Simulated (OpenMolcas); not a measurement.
# SiF2 (SMILES F[Si]F): levels of theory compared

Aim: a comparison of 6 runs (B2PLYP/STO-3G, PBE/STO-3G, PBE0/STO-3G, UB3LYP/STO-3G, ACPF/STO-3G, CISD/STO-3G) of SiF2. 

Program for the calculation: OpenMolcas 26.06.

4 further runs of the same task are left out: 1 for a known fault of the program, 3 set aside as unsound or not needed.

**Experimental background.**

The species is the free difluorosilylene molecule, with a singlet ground state, X ¹A₁. All values are taken from reference works.

Geometry offers the most direct comparison. Microwave spectroscopy gives an equilibrium Si–F distance of 1.590 Å and an equilibrium F–Si–F angle of 100.8° [5], which correspond to the minimum of a calculated potential surface. The effective r₀ angle is 101.0° [4]. The rotational constants A₀ = 1.021, B₀ = 0.294 and C₀ = 0.228 cm⁻¹ [4] belong to the ground vibrational level, so constants computed from a static geometry differ from them by vibrational averaging.

For the gas, the symmetric stretch is given as 853 cm⁻¹ and the bend as 344 cm⁻¹ [3]. A second compilation puts the bend at 345 cm⁻¹, listed with matrix data but possibly from gas-phase work, and the symmetric and antisymmetric stretches of the matrix-isolated molecule at 851.5 and 864.6 cm⁻¹ [2]. These are observed fundamentals. Harmonic frequencies should lie above them, by roughly 10 cm⁻¹ for the stretches and less for the bend. The matrix values also contain a shift due to the host, which a calculation on the free molecule leaves out.

The electric dipole moment of the singlet is 1.23 ± 0.02 D [1].

Two excited states have r₀ structures from electronic spectroscopy. The triplet ³B₁ has a bond length of 1.586 Å and an angle of 113.1°, and the singlet ¹B₁ has 1.601 Å and 115.9° [3]. The origin T₀₀ of the triplet lies 26319.478 cm⁻¹ above the ground state [3]. It connects the lowest vibrational levels of the two states, so its counterpart is the adiabatic energy difference corrected for the change in zero-point energy, not the vertical excitation energy. The singlet A ¹B₁ is excited from the ground state at 225 nm in laser-induced fluorescence on fluorine-containing plasmas [6]. That wavelength marks a vibronic transition and is likewise no measure of the vertical energy.

The enthalpy of formation is much less settled. The values for the gas are −638 ± 6 kJ/mol at 298 K [9], −619 ± 17 kJ/mol from tensimetric work [7], −587.85 kJ/mol [8] and −582 kJ/mol from transpiration measurements [7]. The first two agree within their uncertainties. The last two are older values and carry less weight. With 56 kJ/mol between the extremes, the set can expose a gross error in a computed enthalpy but cannot rank good methods.

The first ionisation energy of 11.29 ± 0.1 eV, from retarding-potential-difference electron impact [10], is an old threshold. Later values are lower, near 10.8 eV, and it is a poor target for calculation.

Sources

[1] a printed reference work, on gas-phase electric dipole moments of inorganic molecules
[2] a printed reference work, on vibrational frequencies of triatomic metal halides
[3] a printed reference work, on spectroscopy of triatomic heavy carbene analogs
[4] a printed reference work, on rotational constants and geometry of small molecules
[5] a printed reference work, on gas-phase molecular structures of inorganic molecules
[6] a printed reference work, on laser-induced fluorescence detection of plasma species
[7] a printed reference work, on structures and heats of formation of silylenes
[8] a printed reference work, on thermochemical and exergy tables of inorganic chemicals
[9] a printed reference work, on enthalpies of formation of free radicals
[10] a printed reference work, on ionization and appearance potentials of silicon compounds

The runs below aren't set against these values.

**1. Starting point**

SiF2 has 3 atoms, charge 0, and is taken as a singlet. As SMILES, `F[Si]F`. One bond was lengthened or shortened from a relaxed shape.

Bond lengths: F1–Si2 1.602 Å, Si2–F3 2.002 Å. Angles: F1–Si2–F3 100.6°.

**2. A single-point energy at B2PLYP/STO-3G (run 1)**

job.input

```
>>> EXPORT MOLCAS_PRINT=2
&GATEWAY
BasLib
$CurrDir
Coord
3
angstrom
F       -0.089577       1.535303       0.121699
Si      -0.850777       0.242103      -0.437801
F        0.428600      -1.200400       0.100700
Basis
STO-3G
Group
NoSym
&SEWARD
GridInput
Grid=UltraFine
End of Grid
&SCF
KSDFT
B2PLYP_SCF
Thresholds
1e-10 1e-07 1e-07 1e-05
PrOrbitals
1 1
&MBPT2
Frozen
7
```

The basis set STO-3G is read from a file made from the Basis Set Exchange's data (not shown).

The run is started by

```console
$ export MOLCAS_MEM=1860
$ pymolcas job.input > job.log
```

What it wrote:

```text
--- Start Module: gateway ---
[...]
--- Stop Module: gateway /rc=_RC_ALL_IS_WELL_ ---
[...]
      Basis functions           19
[...]
--- Start Module: scf ---
[...]
       Convergence after  15 Iterations
[...]
::    Total KS-DFT energy                            -482.4817737763
[...]
      Total spin, S                                     0.0000000000
[...]
      Total electronic charge=   32.000000
      Total            charge=   -0.000000
[...]
      Dipole Moment (debye):
      Origin of the operator (angstrom)=   -0.2632    0.1991   -0.1216
                   X= -1.1480E+00               Y=  1.0859E+00               Z= -5.0637E-01           Total=  1.6593E+00
      Quadrupole Moment (debye*angstrom):
[...]
--- Stop Module: scf /rc=_RC_ALL_IS_WELL_ ---
[...]
--- Start Module: mbpt2 ---
[...]
 ###    WARNING: MP2 implementation intended for RHF references only         ###
 ###############################################################################
MBPT2 WARNING: Reference function according to RunFile:KS-DFT
I'll assume you know what you're doing and continue
WARNING!
Default frozen orbitals as non valence orbitals is overwritten by user input.
Default values:   4
[...]
       Reference weight ( Cref**2 )         =        0.87822
::    Total MBPT2 energy                             -482.6241176014
[...]
      Total MBPT2 calculations                           0.04      0.04
--- Stop Module: mbpt2 /rc=_RC_ALL_IS_WELL_ ---
[...]
```

It took 3.9 s on 1 thread of Arm Neoverse V1, shared host; peak memory 0.37 GiB.

**3. A single-point energy at PBE/STO-3G (run 2)**

job.input

```
* F2Si Kohn-Sham DFT

&GATEWAY
  BASLIB=$CurrDir
  COORD
  3
  angstrom
  F       -0.089577       1.535303       0.121699
  Si      -0.850777       0.242103      -0.437801
  F        0.428600      -1.200400       0.100700
  BASIS=STO-3G
  GROUP=NoSym

&SEWARD
  GRIDINPUT
  Grid=UltraFine
  End of Grid

&SCF
  KSDFT=PBE
  THRESHOLDS=1e-10 1e-07 1e-07 1e-05
  PRORBITALS=1 1
```

The basis set STO-3G is read from a file made from the Basis Set Exchange's data (not shown).

The run is started by

```console
$ export MOLCAS_MEM=1860
$ pymolcas job.input > job.log
```

What it wrote:

```text
--- Start Module: gateway ---
[...]
--- Stop Module: gateway /rc=_RC_ALL_IS_WELL_ ---
--- Start Module: seward ---
[...]
      Basis functions           19
--- Stop Module: seward /rc=_RC_ALL_IS_WELL_ ---
--- Start Module: scf ---
[...]
       Convergence after  21 Iterations
[...]
::    Total KS-DFT energy                            -482.5383518520
[...]
      Total spin, S                                     0.0000000000
[...]
      Total electronic charge=   32.000000
      Total            charge=   -0.000000
[...]
      Dipole Moment (debye):
      Origin of the operator (angstrom)=   -0.2632    0.1991   -0.1216
                   X= -5.1455E-01               Y=  9.6257E-01               Z= -1.7408E-01           Total=  1.1053E+00
      Quadrupole Moment (debye*angstrom):
[...]
--- Stop Module: scf /rc=_RC_ALL_IS_WELL_ ---
[...]
```

Wall time 4.8 s (1 thread of Arm Neoverse V1, shared host); peak memory 0.37 GiB.

Runs 3 to 4 aren't shown in full; the table further down has their settings and results.

**4. A single-point energy at ACPF/STO-3G (run 5)**

job.input

```
* F2Si ACPF
>>> EXPORT MOLCAS_PRINT=2
&GATEWAY
BASLIB=$CurrDir
COORD
3
angstrom
F       -0.089577       1.535303       0.121699
Si      -0.850777       0.242103      -0.437801
F        0.428600      -1.200400       0.100700
BASIS=STO-3G
GROUP=NoSym
&SEWARD
&SCF
THRESHOLDS=1e-10 1e-07 1e-07 1e-05
PRORBITALS=1 1
&MOTRA
FROZEN=7
&GUGA
ELECTRONS=18
SPIN=1
INACTIVE=9
ACTIVE=0
CIALL=1
&CPF
ACPF
```

The basis set STO-3G is read from a file made from the Basis Set Exchange's data (not shown).

The run is started by

```console
$ export MOLCAS_MEM=1860
$ pymolcas job.input > job.log
```

What it wrote:

```text
--- Start Module: gateway ---
[...]
--- Stop Module: gateway /rc=_RC_ALL_IS_WELL_ ---
[...]
      Basis functions           19
[...]
       Convergence after  14 Iterations
[...]
::    Total SCF energy                               -481.6121918063
[...]
      Total spin, S                                     0.0000000000
[...]
      *** WARNING: Default frozen orbitals is overwritten by user input.
      *** Default values:   4
[...]
--- Start Module: guga ---
[...]
--- Stop Module: guga /rc=_RC_ALL_IS_WELL_ ---
--- Start Module: cpf ---
[...]
      Active orbitals                            0       0
[...]
      Spin quantum number                      0.0
[...]
     FINAL ACPF ENERGY        -481.72297140
     FINAL CORRELATION ENERGY   -0.11077959  REFERENCE ENERGY    -481.61219181
[...]
      Title:  ACPF natural orbitals
[...]
      Total electronic charge=   32.000000
      Total            charge=    0.000000
[...]
      Dipole Moment (debye):
      Origin of the operator (angstrom)=   -0.2632    0.1991   -0.1216
                   X= -4.4144E-01               Y=  6.0990E-01               Z= -1.7334E-01           Total=  7.7259E-01
      Quadrupole Moment (debye*angstrom):
[...]
--- Stop Module: cpf /rc=_RC_ALL_IS_WELL_ ---
[...]
```

Wall time 1.9 s (1 thread of Arm Neoverse V1, shared host); peak memory 0.37 GiB.

**5. A single-point energy at CISD/STO-3G (run 6)**

job.input

```
* F2Si CISD

&GATEWAY
 BasLib
 $CurrDir
 Coord
 3
 angstrom
 F       -0.089577       1.535303       0.121699
 Si      -0.850777       0.242103      -0.437801
 F        0.428600      -1.200400       0.100700
 Basis
 STO-3G
 Group
 NoSym

&SEWARD

&SCF
 Thresholds
 1e-10 1e-07 1e-07 1e-05
 PrOrbitals
 1 1

&MOTRA
 Frozen
 7

&GUGA
 Electrons
 18
 Spin
 1
 Inactive
 9
 Active
 0
 CIAll
 1

&CPF
 SDCI
```

The basis set STO-3G is read from a file made from the Basis Set Exchange's data (not shown).

The run is started by

```console
$ export MOLCAS_MEM=1860
$ pymolcas job.input > job.log
```

What it wrote:

```text
--- Start Module: gateway ---
[...]
--- Stop Module: gateway /rc=_RC_ALL_IS_WELL_ ---
[...]
      Basis functions           19
[...]
       Convergence after  14 Iterations
[...]
::    Total SCF energy                               -481.6121918063
[...]
      Total spin, S                                     0.0000000000
[...]
      *** WARNING: Default frozen orbitals is overwritten by user input.
      *** Default values:   4
[...]
--- Start Module: guga ---
[...]
--- Stop Module: guga /rc=_RC_ALL_IS_WELL_ ---
--- Start Module: cpf ---
[...]
      Active orbitals                            0       0
[...]
      Spin quantum number                      0.0
[...]
     FINAL CI ENERGY          -481.71145607
     FINAL CORRELATION ENERGY   -0.09926426  REFERENCE ENERGY    -481.61219181
[...]
     REL. CI ENERGY           -481.71145607
[...]
      Total electronic charge=   32.000000
      Total            charge=    0.000000
[...]
      Dipole Moment (debye):
      Origin of the operator (angstrom)=   -0.2632    0.1991   -0.1216
                   X= -7.8065E-01               Y=  8.4879E-01               Z= -3.3207E-01           Total=  1.2001E+00
      Quadrupole Moment (debye*angstrom):
[...]
--- Stop Module: cpf /rc=_RC_ALL_IS_WELL_ ---
[...]
```

Run time: 1.9 s. Hardware: 1 thread of Arm Neoverse V1, shared host; peak memory 0.37 GiB.

**6. All runs side by side**

| run | level | frozen core orbitals | scramble | energy (Eh) | dipole moment (D) of the reference | HOMO energy (eV) | LUMO energy (eV) | wall time |
| --- | --- | --- | --- | --- | --- | --- | --- | --- |
| 1 | B2PLYP/STO-3G | 7 | – | -482.520207 | 1.66 | -4.48 | 3.40 | 3.9 s |
| 2 | PBE/STO-3G | – | – | -482.538352 | 1.11 | -1.12 | 1.45 | 4.8 s |
| 3 | PBE0/STO-3G | – | – | -482.595914 | 1.39 | -3.11 | 2.09 | 4.2 s |
| 4 | UB3LYP/STO-3G | – | 0.25 | -482.862134 | 1.35 | -2.76 | 1.95 | 6.3 s |
| 5 | ACPF/STO-3G | 7 | – | -481.722971 | 1.98 | -6.52 | 5.79 | 1.9 s |
| 6 | CISD/STO-3G | 7 | – | -481.711456 | 1.98 | -6.52 | 5.79 | 1.9 s |

**7. Results**

```
                                          quantity          value
                               run 6: total energy  -481.71146 Eh
         run 6: dipole moment (mean-field density)         1.98 D
        run 6: HOMO energy (Hartree–Fock orbitals)       -6.52 eV
        run 6: LUMO energy (Hartree–Fock orbitals)        5.79 eV
      run 6: HOMO–LUMO gap (Hartree–Fock orbitals)       12.31 eV
run 6: correlation energy (7 core orbitals frozen)      -99.3 mEh
```

**Reading.** Over runs 1, 2, 3, 4 the dipole moment (its size) runs from 1.11 D (PBE/STO-3G) to 1.66 D (B2PLYP/STO-3G). A double hybrid's value is that of its SCF part. Over runs 1, 2, 3, 4 the HOMO–LUMO gap runs from 2.57 eV (PBE/STO-3G) to 7.88 eV (B2PLYP/STO-3G). For B2PLYP the log adds the whole second-order term; the table takes 0.27 of it, as the functional is defined. Totals of different functionals can't be ranked against each other. In runs 1, 2, 3, 4, 5, 6 the basis is minimal, so the values are rough. All runs together took 23 s, the longest 6.3 s.
